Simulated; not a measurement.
**GaCl: basis-set convergence**

Aim: see how fast density functionals converge with the basis set for GaCl.

Program: an electronic-structure code, Gaussian basis. Level of theory: one geometry, several basis sets. These are calculated values, not measurements.

The runs, in order: PBE0-D4/def2-SVP; ωB97M-V/def2-SVP; PBE0-D4/def2-QZVPP; ωB97M-V/def2-QZVPP; the functionals' def2-TZVPP values are taken from earlier runs.

### 1 The geometry

All runs share one geometry, relaxed beforehand with PBE0-D4 in a triple-zeta def2 set.

SMILES `[Cl][Ga]`, 2 atoms, charge 0, spin multiplicity 1.

Atoms are counted from 1 here; the program's logs count them from 0.

Bond lengths: Cl1–Ga2 2.216 Å.

### 2 PBE0-D4 in def2-SVP

in.yaml reads:

```yaml
crystal:
  periodic: [false, false, false]
  atoms:
    - {symbol: Cl, position_ang: [-0.000000, 0.000000, -0.023509]}
    - {symbol: Ga, position_ang: [0.000000, -0.000000, 2.192109]}
basis:
  gaussian: {orbitals: def2-SVP}
hamiltonian: {xc: pbe0, dispersion: d4}
output: {orbitals: {seedname: orbitals}}
```

Started as:

```sh
$ dft run in.yaml --threads 2 --pin off --events-out ev --progress --plain --max-ram 32768MiB --backend cpu
```

After this run come: ωB97M-V in def2-SVP; PBE0-D4 in def2-QZVPP; ωB97M-V in def2-QZVPP.

Q: Predict the results of all the runs planned. Wanted: PBE0-D4: double and triple zeta above quadruple; ωB97M-V: double and triple zeta above quadruple.

The runs gave:

```
                                       quantity           value
PBE0-D4: double and triple zeta above quadruple  12.58, 1.54 eV
ωB97M-V: double and triple zeta above quadruple  12.45, 1.49 eV
```

In words: PBE0-D4 gains 11.04 eV from double to triple zeta, then 1.54 eV more. Total energies overstate the basis error of differences, where much of it tends to cancel.

**Sources of the measured values.**

Q: How long is the bond?
A: Electronic spectroscopy of the gaseous diatomic gives an equilibrium length r_e of 2.2017 Å for ⁶⁹Ga³⁵Cl in its ¹Σ ground state, as compiled in a reference work [1].

Q: What is the vibrational frequency?
A: The compiled harmonic wavenumber ω_e is 365.3 cm⁻¹ for the same isotopologue and state, also from electronic spectroscopy [1]. It is the harmonic constant, not the observed fundamental.

Q: How strong is the bond?
A: The compiled dissociation energy D₀ of ⁶⁹Ga³⁵Cl is 475 kJ/mol [1]. An older compilation gives 4.9 eV [2], which is the same within rounding. A well depth calculated without spin-orbit coupling should lie above D₀ by roughly 12 kJ/mol, about 2 from zero-point energy and 10 from the spin-orbit lowering of the separated atoms.

Q: Where does the molecule absorb in the ultraviolet?
A: Molecular absorption spectrometry of the gas uses a band at 248.2 nm [2].

Q: What are the nuclear quadrupole couplings?
A: For gallium, a compiled microwave value of e²Qq is −84.7 MHz [3]; a second compilation lists the same magnitude, without the sign, for ⁶⁹Ga [4]. It is an old value and outdated: later work gives a larger magnitude, roughly 92 MHz. For chlorine, the compiled microwave value is −20 MHz [3], also old and doubtful, since later work gives a smaller magnitude.

Sources

[1] a printed reference work, on Group 13 diatomic hydrides and halides
[2] a printed reference work, on molecular absorption spectrometry of diatomic metal halides
[3] a printed reference work, on nuclear quadrupole coupling in group III compounds
[4] a printed reference work, on nuclear quadrupole resonance data for metal compounds

Wall-clock times with 2 atoms in the input: PBE0-D4/def2-SVP single point, 0.91 s; PBE0-D4/def2-TZVPP single point, 1.5 s; wB97M-V/def2-SVP single point, 2.1 s; PBE0-D4/def2-QZVPP single point, 2.5 s; wB97M-V/def2-TZVPP single point, 3.2 s; wB97M-V/def2-QZVPP single point, 5.5 s. They ran on 2 threads of AMD EPYC 7R13. Each time covers all that its run computed. The hosts were shared with other jobs. The program was a development build.
